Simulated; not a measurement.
# UPBE-QIDH/def2-TZVPPD run of HS (SMILES [SH])

Aim: the energy change on altering one bond length of HS at UPBE-QIDH/def2-TZVPPD, from 2 runs. 

The calculation is run with an electronic-structure code.

27 further runs of the same task are left out: 1 that didn't finish, 26 set aside as unsound or not needed.

**Experimental background.**

HS is a diatomic radical with a single S–H σ bond and an unpaired electron in a π orbital that is essentially a sulfur 3p lone-pair orbital. All values here are taken from reference works.

The ground-state bond length is 1.341 Å [9], in line with the usual equilibrium distance. The harmonic frequency of the same state is 2697.0 cm⁻¹ [9]; this is an older value, and later measurements run from about the same figure to some 15 cm⁻¹ above it. The bond dissociation energy D₀ is given as 3.53 eV [8], which is low against the usual value of about 3.6 eV. As a D₀, it is smaller than the well depth of a calculated potential curve by the zero-point energy, about 0.17 eV.

The bond is only weakly polar, with a dipole moment of 0.758 D [7].

Removing an electron from the π shell takes 10.4219 ± 0.0004 eV [4]. Adding one fills that shell and gives closed-shell HS⁻; the electron affinity is listed as 2.319 ± 0.01 eV [5] and as 2.314 eV [6], a difference that lies within the uncertainty of the first.

For the gas-phase enthalpy of formation, the values are 143.0 ± 0.8 kJ/mol at 298 K [3], 138.5 ± 8 kJ/mol at 298 K [2] and 145 ± 20 kJ/mol [1]. They span 6.5 kJ/mol and agree within their uncertainties, the first being much the most tightly bounded.

Sources

[1] a printed reference work, on thermochemical and electrochemical data tables
[2] a printed reference work, on heats of formation of free radicals
[3] a printed reference work, on enthalpies of formation of free radicals
[4] a printed reference work, on ionisation energies of gas-phase atoms and small molecules
[5] a printed reference work, on electron affinities from negative-ion charge transfer reactions
[6] a printed reference work, on electron affinities and ionization of atoms and molecules
[7] a printed reference work, on electric dipole moments of small molecules
[8] a printed reference work, on spectroscopic constants of diatomic molecules
[9] a printed reference work, on ab initio calculations of small molecule properties

The runs below aren't set against these values.

## 1. The system as given

The species is HS (2 atoms), meant as a doublet with charge 0. As SMILES, `[SH]`. The shape is that of a PBE0-D4/def2-TZVP optimisation.

Bond lengths: S1–H2 1.346 Å.

## 2. The energy at UPBE-QIDH/def2-TZVPPD

Contents of molecule.yaml:

```yaml
crystal:
  periodic: [false, false, false]
  atoms:
    - {symbol: S, position_ang: [0.574560, -0.187810, 0.295460]}
    - {symbol: H, position_ang: [-0.574560, 0.187810, -0.295460]}
basis:
  gaussian:
    orbitals: def2-TZVPPD.json
hamiltonian:
  xc: {name: PBE-QIDH}
magnetization:
  spin_polarized: true
  initial_magnetization: 1
correlation:
  frozen_orbitals: {H: 0, S: 5}
output:
  orbitals: {seedname: orbitals}
accuracy: high
```

The basis set def2-TZVPPD is read from a file made from the Basis Set Exchange's data (not shown).

Command:

```
$ dft run molecule.yaml --threads 1 --pin off --max-ram 3480MiB --events-out events.jsonl --progress --plain --runs-dir runs
```

Output:

```text
Warning: RAYON_NUM_THREADS=1 ignored (pool sized by the plan → 1); use --threads N
Functional definition: PBE-QIDH
  name "PBE-QIDH"
  parameter a = 3^(-1/3)
  parameter c = 1/3
  exchange = (1 - a)*pbe_x + a*exact_x
  correlation = (1 - c)*pbe_c + c*(mp2_os + mp2_ss)
851 factors; integrals over basis functions are off by at most 3.3e-9 eV
mean field evaluation 1: about -10842.6537 eV, gradient 5.6e0 eV
mean field evaluation 2: about -10842.6685 eV, gradient 5.6e0 eV
mean field evaluation 4: about -10842.9107 eV, gradient 8.4e-1 eV
mean field evaluation 8: about -10842.9166 eV, gradient 2.2e-2 eV
mean field evaluation 16: about -10842.9166 eV, gradient 5.4e-5 eV
mean field -10842.91658068 eV, -398.4698347470 hartree, gradient 8.3e-9 eV, S^2 0.759443; 0 other end points of the search recorded, 0 dependent functions left out
5 core orbitals not correlated: weight in the atoms' cores, before any rotation towards them, 1.000 or more for the frozen orbitals, at most 0.000 for the correlated occupied ones
reference -10842.91658201 eV, -398.4698347960 hartree; 4, 3 occupied and 59, 60 virtual orbitals, 851 factors
second order -4.72668021 eV of doubles, -0.00000000 eV of singles
Total energy: -10844.49214208 eV, -398.5277355607 hartree
```

It took 3.6 s on 1 thread of Arm Neoverse V1, shared host; peak memory 0.15 GiB.

## 3. The distorted shape

Contents of run.yaml:

```yaml
crystal:
  periodic: [false, false, false]
  atoms:
    - {symbol: S, position_ang: [1.493893, -0.488318, 0.768215]}
    - {symbol: H, position_ang: [-0.574560, 0.187810, -0.295460]}
basis:
  gaussian:
    orbitals: def2-TZVPPD.json
magnetization:
  spin_polarized: true
  initial_magnetization: 1
hamiltonian:
  xc: {name: PBE-QIDH}
correlation:
  frozen_orbitals: {H: 0, S: 5}
accuracy: high
output: {orbitals: {seedname: orbitals}}
```

The basis set def2-TZVPPD is read from a file made from the Basis Set Exchange's data (not shown).

Command:

```
$ dft run run.yaml --threads 1 --pin off --max-ram 3480MiB --events-out events.jsonl --progress --plain --runs-dir runs
```

Output, cut to the lines that bear on the results:

```text
Warning: RAYON_NUM_THREADS=1 ignored (pool sized by the plan → 1); use --threads N
Functional definition: PBE-QIDH
  name "PBE-QIDH"
[...]
811 factors; integrals over basis functions are off by at most 3.6e-9 eV
[...]
mean field -10839.83847597 eV, -398.3567164855 hartree, gradient 2.4e-8 eV, S^2 1.561642; 5 other end points of the search recorded, 0 dependent functions left out
5 core orbitals not correlated: weight in the atoms' cores, before any rotation towards them, 1.000 or more for the frozen orbitals, at most 0.000 for the correlated occupied ones
reference -10839.83847733 eV, -398.3567165355 hartree; 4, 3 occupied and 59, 60 virtual orbitals, 811 factors
second order -3.86816755 eV of doubles, -0.00000000 eV of singles
Total energy: -10841.12786652 eV, -398.4041007141 hartree
```

Run time: 6.6 s. Hardware: 1 thread of Arm Neoverse V1, shared host; peak memory 0.15 GiB.

## 4. Summary of results

Level: UPBE-QIDH/def2-TZVPPD, 5 core orbitals frozen.

| quantity | value |
| --- | --- |
| first shape: total energy | -398.52774 Eh |
| first shape: HOMO energy (SCF part's orbitals) (highest over α and β) | -9.43 eV |
| first shape: LUMO energy (SCF part's orbitals) (lowest over α and β) | -2.02 eV |
| first shape: ⟨S²⟩ | 0.759 |
| distorted shape: total energy | -398.40410 Eh |
| distorted shape: HOMO energy (SCF part's orbitals) (highest over α and β) | -9.35 eV |
| distorted shape: LUMO energy (SCF part's orbitals) (lowest over α and β) | -1.89 eV |
| distorted shape: ⟨S²⟩ | 1.562 |
| energy change with the S1–H2 bond stretched from 1.346 to 2.422 Å | 3.364 eV |

**Reading.** With the S1–H2 bond stretched from 1.346 to 2.422 Å the energy rises by 3.36 eV (325 kJ/mol). The first shape isn't relaxed at this level, so the change isn't measured from a minimum. ⟨S²⟩ (distorted shape) is 1.56 where a pure doublet has 0.75: the reference is spin-contaminated.
